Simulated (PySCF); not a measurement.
# SiH3 (silyl radical) at UCISD/SBKJC (core potential)

What is the vertical doublet–quartet gap of SiH3 (silyl radical) at UCISD/SBKJC (core potential)? The job is set up through a Python script.

The results are computed with PySCF 2.14.0.

11 further runs of the same task are left out: 1 that didn't finish, 10 set aside as unsound or not needed.

**What is known from experiment.**

The silyl radical is a pyramid of $C_{3v}$ symmetry with three Si–H bonds and an unpaired electron in a silicon orbital of mixed 3s and 3p character; the values below are compiled ones from reference works. The 3p part of that orbital appears in ESR of the radical isolated in krypton, where the $^{29}\mathrm{Si}$ anisotropic coupling constant $B$ has a magnitude of $24$ G [5]. The isotropic $^{1}\mathrm{H}$ coupling of the matrix-trapped radical is $8.1$ G [6]. In krypton the radical rotates, and the observed $g_\perp = 2.005$ and $g_\parallel = 2.007$ [5] are motional averages, not the principal values of a fixed molecule.

The pyramid inverts through a planar form, and its umbrella mode $\nu_2$ ($A_1$) lies at $727.9\ \mathrm{cm^{-1}}$ in the gas [4]. This is an anharmonic interval in a double-well potential, so a harmonic frequency computed at the pyramidal minimum should lie above it.

For the energy of the bonds, the enthalpy of formation of the gas at $298$ K is given as $205.4 \pm 13$ kJ/mol [1] and as $200.4 \pm 2.5$ kJ/mol [2], which agree within their uncertainties. The $\mathrm{H_2Si{-}H}$ dissociation energy is listed as $268$ kJ/mol [3], which is low against the usual value of about $290$ kJ/mol and is doubtful as a benchmark. Adding an electron to the half-filled orbital releases $1.406$ eV, the electron affinity [3].

Sources

[1] a printed reference work, on heats of formation of free radicals
[2] a printed reference work, on enthalpies of formation of free radicals
[3] a printed reference work, on structure and properties of AH3 type molecules
[4] a printed reference work, on vibrational frequencies of pyramidal XH3 molecules
[5] a printed reference work, on ESR of matrix-isolated Group IV hydride radicals
[6] a printed reference work, on EPR hyperfine couplings of small inorganic radicals

The runs below aren't set against these values.

### Step 1. Starting point

SiH3: 4 atoms, total charge 0, spin state doublet. SMILES: `[SiH3]`. The shape is that of a GFN2-xTB optimisation.

Bond lengths: Si1–H2 1.449 Å, Si1–H3 1.449 Å, Si1–H4 1.448 Å. Angles: H2–Si1–H3 115.4°, H2–Si1–H4 115.4°, H3–Si1–H4 115.3°.

### Step 2. A single-point energy at UCISD/SBKJC (core potential)

start.xyz

```xyz
4

Si     0.206560    -0.018900    -0.115090
H      0.587110     0.661780     1.105640
H     -0.194960    -1.401590     0.043390
H     -0.598710     0.758710    -1.033940
```

job.py

```python
from pyscf import gto, scf, ci

molecule = gto.Mole()
molecule.atom = 'start.xyz'
molecule.ecp = {'Si': 'sbkjc'}
molecule.max_memory = 1860
molecule.spin = 1
molecule.basis = 'sbkjc'
molecule.verbose = 3
molecule.build()

myscf = scf.UHF(molecule)
myscf.conv_tol = 1e-10
myscf.kernel()
if not myscf.converged:
    myscf = myscf.newton().run(myscf.mo_coeff, myscf.mo_occ)

cisd = ci.CISD(myscf)
cisd.kernel()
etot = cisd.e_tot
print(f'total energy: {etot:.8f} hartree')
```

On the command line:

```console
$ OMP_NUM_THREADS=1 python job.py
```

What it wrote:

```text
converged SCF energy = -5.38764675886697  <S^2> = 0.7577563  2S+1 = 2.0077413
E(UCISD) = -5.447283397328546  E_corr = -0.05963663846157264
total energy: -5.44728340 hartree
```

Wall time 0.78 s (1 thread of Intel Xeon Platinum 8259CL at 2.50GHz (Skylake/Cascade Lake), shared host); peak memory 0.12 GiB.

### Step 3. The quartet at the same level

job.py

```python
from pyscf import gto, ci

system = gto.M(
    atom='Si 0.206560 -0.018900 -0.115090; H 0.587110 0.661780 1.105640; H -0.194960 -1.401590 0.043390; H -0.598710 0.758710 -1.033940',
    basis='sbkjc',
    max_memory=1860,
    ecp={'Si': 'sbkjc'},
    spin=3,
    verbose=4,
)

calc0 = system.UHF()
calc0.conv_tol = 1e-10
calc0.kernel()
if not calc0.converged:
    calc0 = calc0.newton().run(calc0.mo_coeff, calc0.mo_occ)

cisd = ci.CISD(calc0)
cisd.kernel()
etot = cisd.e_tot
print(f'total energy: {etot:.8f} hartree')
```

On the command line:

```console
$ OMP_NUM_THREADS=1 python job.py
```

What it wrote:

```text
PySCF version 2.14.0

[INPUT] num. atoms = 4
[INPUT] num. electrons = 7
[INPUT] charge = 0
[INPUT] spin (= nelec alpha-beta = 2S) = 3
[INPUT] symmetry False subgroup None
[INPUT] Mole.unit = angstrom
[INPUT] Symbol           X                Y                Z      unit          X                Y                Z       unit  Magmom
[INPUT]  1 Si     0.206560000000  -0.018900000000  -0.115090000000 AA    0.390341828290  -0.035715823754  -0.217488579676 Bohr   0.0
[INPUT]  2 H      0.587110000000   0.661780000000   1.105640000000 AA    1.109477104993   1.250582954715   2.089356792364 Bohr   0.0
[INPUT]  3 H     -0.194960000000  -1.401590000000   0.043390000000 AA   -0.368421005245  -2.648621238929   0.081995216545 Bohr   0.0
[INPUT]  4 H     -0.598710000000   0.758710000000  -1.033940000000 AA   -1.131397928038   1.433754107969  -1.953863429233 Bohr   0.0

[... 29 lines left out ...]
[... the frontier-level lines of each cycle are left out ...]
[... 17 lines left out ...]
[... 21 lines left out ...]
[... 17 lines left out ...]
[... 17 lines left out ...]
[... 17 lines left out ...]
[... 5 lines left out ...]

cycle= 18 E= -5.03888114144773  delta_E= -2.53e-10  |g|= 2.47e-06  |ddm|= 0.000211


cycle= 19 E= -5.038881141497  delta_E= -4.93e-11  |g|= 8.19e-07  |ddm|= 0.000101


Extra cycle  E= -5.03888114149962  delta_E= -2.62e-12  |g|= 5.54e-07  |ddm|= 1.14e-05
converged SCF energy = -5.03888114149962  <S^2> = 3.7559008  2S+1 = 4.0029493

******** <class 'pyscf.ci.ucisd.UCISD'> ********
CISD nocc = (np.int64(5), np.int64(2)), nmo = (14, 14)
max_cycle = 50
direct = 0
conv_tol = 1e-09
max_cycle = 50
max_space = 12
lindep = 0
nroots = 1
Init t2, MP2 energy = -0.034682974149597
UCISD converged
E(UCISD) = -5.089432413262637  E_corr = -0.05055127176301966
total energy: -5.08943241 hartree
```

Wall time 1.1 s (1 thread of Intel Xeon Platinum 8259CL at 2.50GHz (Skylake/Cascade Lake), shared host); peak memory 0.12 GiB.

### Step 4. Summary of results

Level: UCISD/SBKJC (core potential).

| quantity | value |
| --- | --- |
| doublet: total energy | -5.44728 Eh |
| doublet: dipole moment (Hartree–Fock density) | 0.30 D |
| doublet: HOMO energy (Hartree–Fock orbitals) (highest over α and β) | -8.47 eV |
| doublet: LUMO energy (Hartree–Fock orbitals) (lowest over α and β) | 1.24 eV |
| doublet: correlation energy | -59.6 mEh |
| doublet: ⟨S²⟩ of the reference determinant | 0.758 |
| quartet: total energy | -5.08943 Eh |
| quartet: dipole moment (Hartree–Fock density) | 0.57 D |
| quartet: HOMO energy (Hartree–Fock orbitals) (highest over α and β) | -3.20 eV |
| quartet: LUMO energy (Hartree–Fock orbitals) (lowest over α and β) | -3.18 eV |
| quartet: correlation energy | -50.6 mEh |
| quartet: ⟨S²⟩ of the reference determinant | 3.756 |
| vertical energy of the quartet above the doublet | 9.738 eV |

**Reading.** At this shape the quartet lies 9.74 eV (225 kcal/mol) above the doublet. Mulliken charges (doublet) of the mean-field density run from -0.12 on H2 to +0.34 on Si1.
